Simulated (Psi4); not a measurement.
# MN15/cc-pVQZ (density fitting, sweep point 5) run of BCl3 (boron trichloride)

Aim: the energy change on altering one bond length of BCl3 (boron trichloride) at MN15/cc-pVQZ (density fitting, sweep point 5), from 2 runs. 

The calculation is run with Psi4 1.11.

**What is known from experiment.**

Boron trichloride is a planar, trigonal molecule (D₃h) in which three equal B–Cl σ bonds are supplemented by π donation from chlorine into the otherwise empty boron p orbital.

The bond length from gas electron diffraction is 1.742 Å [6]. An older compiled value, 1.72 ± 0.01 Å [5], is short against the modern distance of about 1.74 Å, and the diffraction value is to be preferred. Being averaged over vibration, the latter exceeds the equilibrium distance by some thousandths of an ångström, which matters at the precision quoted.

The π system and the chlorine lone pairs appear in compiled ultraviolet photoelectron data for the gas. The first ionisation, from the in-plane lone-pair orbital 1a₂′, has an adiabatic energy of 11.64 ± 0.02 eV and a vertical energy of 11.73 ± 0.01 eV [4]. For the band assigned to 1e″, the out-of-plane lone pairs, the corresponding energies are 12.19 ± 0.04 and 12.39 ± 0.02 eV [4]; this assignment is disputed, and another study gives the band to the in-plane orbital 3e′. The π-bonding orbital 1a₂″ follows at 14.22 ± 0.02 eV adiabatic and 14.42 ± 0.01 eV vertical [4]. The vertical energies are the ones to set beside a calculation that keeps the cation at the neutral geometry; the adiabatic ones call for a relaxed cation.

The strength of the bonds is reflected in the enthalpy of formation of the gas from the elements, compiled as −96.5 kcal/mol at 298 K [1, 2]. The value of −403.76 kJ/mol in another reference work [3] is the same figure in other units, so the three entries are best counted as one.

Sources

[1] a printed reference work, on thermochemical data for barium, beryllium, bismuth, boron compounds
[2] a printed reference work, on standard thermodynamic properties of inorganic and organic compounds
[3] a printed reference work, on standard thermodynamic data of inorganic and organic substances
[4] a printed reference work, on ultraviolet photoelectron ionization energies of small molecules
[5] a printed reference work, on bond lengths and angles of inorganic molecules
[6] a printed reference work, on gas-phase structures of small inorganic molecules

This is context; the session makes no direct comparison.

### Step 1. The structure to begin with

The species is BCl3 (4 atoms), meant as a singlet with charge 0. As SMILES, `ClB(Cl)Cl`. The shape is that of a PBE0-D4/def2-TZVP optimisation.

Bond lengths: Cl1–B2 1.737 Å, B2–Cl3 1.737 Å, B2–Cl4 1.737 Å. Angles: Cl1–B2–Cl3 120.0°, Cl1–B2–Cl4 120.0°, Cl3–B2–Cl4 120.0°.

### Step 2. The energy at MN15/cc-pVQZ (density fitting, sweep point 5)

input.inp

```
memory 1600 MB

molecule {
  0 1
  Cl    -0.257920     0.516440     1.638340
  B      0.000000     0.000000    -0.000010
  Cl     0.942010    -1.423060    -0.324000
  Cl    -0.684100     0.906610    -1.314320
  symmetry c1
}

set basis cc-pVQZ
set puream true
set scf_type df
set dft_radial_points 99
set dft_spherical_points 590

result = energy('mn15')
print_variables()
```

On the command line:

```sh
$ psi4 -n 1 input.inp input.out
```

input.out:

```text
[...]
  Running in c1 symmetry.
[...]
  Nuclear repulsion =  230.173161754506793
[...]
  Multiplicity = 1
[...]
  Nalpha       = 28
  Nbeta        = 28
[...]
    Number of basis functions: 232
[...]
   @DF-RKS iter   1: -1405.28288990923329   -5.05172e-02   1.68470e-03 DIIS/ADIIS
[...]
   @DF-RKS iter   6: -1405.33594183828018   -4.71852e-07   5.58587e-07 DIIS
[...]
    Orbital Energies [Eh]
    ---------------------
    Doubly Occupied:
       1A   -100.478931     2A   -100.478928     3A   -100.478924
       4A     -9.216471     5A     -9.216467     6A     -9.216459
       7A     -7.243760     8A     -7.243757     9A     -7.243754
      10A     -7.237301    11A     -7.237297    12A     -7.237294
      13A     -7.234198    14A     -7.234195    15A     -7.234193
      16A     -6.854770    17A     -0.936394    18A     -0.882705
      19A     -0.882702    20A     -0.570568    21A     -0.501075
      22A     -0.501073    23A     -0.461586    24A     -0.399697
      25A     -0.399693    26A     -0.392235    27A     -0.392234
      28A     -0.365646
[...]
  @DF-RKS Final Energy: -1405.33594183828018
   => Energetics <=
    Nuclear Repulsion Energy =            230.1731617545067934
    One-Electron Energy =               -2397.5603936108477683
    Two-Electron Energy =                 812.4837472965431289
    DFT Exchange-Correlation Energy =     -50.4324572784823602
    Empirical Dispersion Energy =           0.0000000000000000
    VV10 Nonlocal Energy =                  0.0000000000000000
    Total Energy =                      -1405.3359418382799504
[...]
 Multipole Moments:
 ------------------------------------------------------------------------------------
     Multipole            Electronic (a.u.)      Nuclear  (a.u.)        Total (a.u.)
 ------------------------------------------------------------------------------------
 L = 1.  Multiply by 2.5417464519 to convert [e a0] to [Debye]
 Dipole X            :         -0.0000230           -0.0000020           -0.0000250
 Dipole Y            :          0.0000419           -0.0000020            0.0000399
 Dipole Z            :         -0.0000337            0.0000100           -0.0000237
 Magnitude           :                                                    0.0000528
[...]
```

Wall time 53 s (1 thread of Intel Xeon Platinum 8124M at 3.00GHz (Skylake/Cascade Lake), shared host); peak memory 1.3 GiB.

### Step 3. The distorted shape at the same level

input.dat

```
memory 1600 mb

molecule mol {
  0 1
  Cl     0.289363    -0.208853     2.689795
  B      0.547283    -0.725293     1.051445
  Cl     1.489293    -2.148353     0.727455
  Cl    -0.684100     0.906610    -1.314320
  symmetry c1
}

set globals {
  basis                cc-pVQZ
  puream               true
  scf_type             df
  dft_radial_points    99
  dft_spherical_points 590
}

E, wfn = energy('mn15', return_wfn=True)
```

On the command line:

```sh
$ psi4 -n 1 input.dat output.dat
```

output.dat:

```text
[...]
  Running in c1 symmetry.
[...]
  Nuclear repulsion =  188.650444823379360
[...]
  Multiplicity = 1
[...]
  Nalpha       = 28
  Nbeta        = 28
[...]
    Number of basis functions: 232
[...]
   @DF-RKS iter   1: -1405.02172823085721   -2.83207e-01   2.17480e-03 ADIIS/DIIS
[...]
   @DF-RKS iter  10: -1405.17662072846065   -1.58322e-07   6.46564e-07 DIIS
[...]
    Orbital Energies [Eh]
    ---------------------
    Doubly Occupied:
       1A   -100.543017     2A   -100.543016     3A   -100.403408
       4A     -9.278543     5A     -9.278536     6A     -9.135950
       7A     -7.306668     8A     -7.306667     9A     -7.298983
      10A     -7.298982    11A     -7.296475    12A     -7.296473
      13A     -7.167264    14A     -7.154221    15A     -7.154033
      16A     -6.940835    17A     -0.973720    18A     -0.935872
      19A     -0.763771    20A     -0.610595    21A     -0.538962
      22A     -0.491672    23A     -0.489089    24A     -0.441789
      25A     -0.428738    26A     -0.316866    27A     -0.310165
      28A     -0.309964
[...]
  @DF-RKS Final Energy: -1405.17662072846065
   => Energetics <=
    Nuclear Repulsion Energy =            188.6504448233793596
    One-Electron Energy =               -2313.8101988514295044
    Two-Electron Energy =                 770.2975196945429843
    DFT Exchange-Correlation Energy =     -50.3143863949535302
    Empirical Dispersion Energy =           0.0000000000000000
    VV10 Nonlocal Energy =                  0.0000000000000000
    Total Energy =                      -1405.1766207284604207
[...]
 Multipole Moments:
 ------------------------------------------------------------------------------------
     Multipole            Electronic (a.u.)      Nuclear  (a.u.)        Total (a.u.)
 ------------------------------------------------------------------------------------
 L = 1.  Multiply by 2.5417464519 to convert [e a0] to [Debye]
 Dipole X            :          1.0949676           -0.1098683            0.9850992
 Dipole Y            :         -1.4511126            0.1455996           -1.3055130
 Dipole Z            :          2.1036930           -0.2110681            1.8926249
 Magnitude           :                                                    2.5013624
[...]
```

It took 59 s on 1 thread of Intel Xeon Platinum 8124M at 3.00GHz (Skylake/Cascade Lake), shared host; peak memory 1.4 GiB.

### Step 4. What came out

Level: MN15/cc-pVQZ (density fitting, sweep point 5).

| quantity | value |
| --- | --- |
| first shape: total energy | -1405.33594 Eh |
| first shape: dipole moment | 0.00 D |
| first shape: HOMO energy | -9.95 eV |
| first shape: LUMO energy | -1.25 eV |
| first shape: HOMO–LUMO gap | 8.70 eV |
| distorted shape: total energy | -1405.17662 Eh |
| distorted shape: dipole moment | 6.36 D |
| distorted shape: HOMO energy | -8.43 eV |
| distorted shape: LUMO energy | -4.27 eV |
| distorted shape: HOMO–LUMO gap | 4.16 eV |
| energy change with the B2–Cl4 bond stretched from 1.737 to 3.127 Å | 4.335 eV |

What this shows: With the B2–Cl4 bond stretched from 1.737 to 3.127 Å the energy rises by 4.34 eV (100 kcal/mol). The first shape isn't relaxed at this level, so the change isn't measured from a minimum. A restricted reference can't describe the breaking bond well at this length.
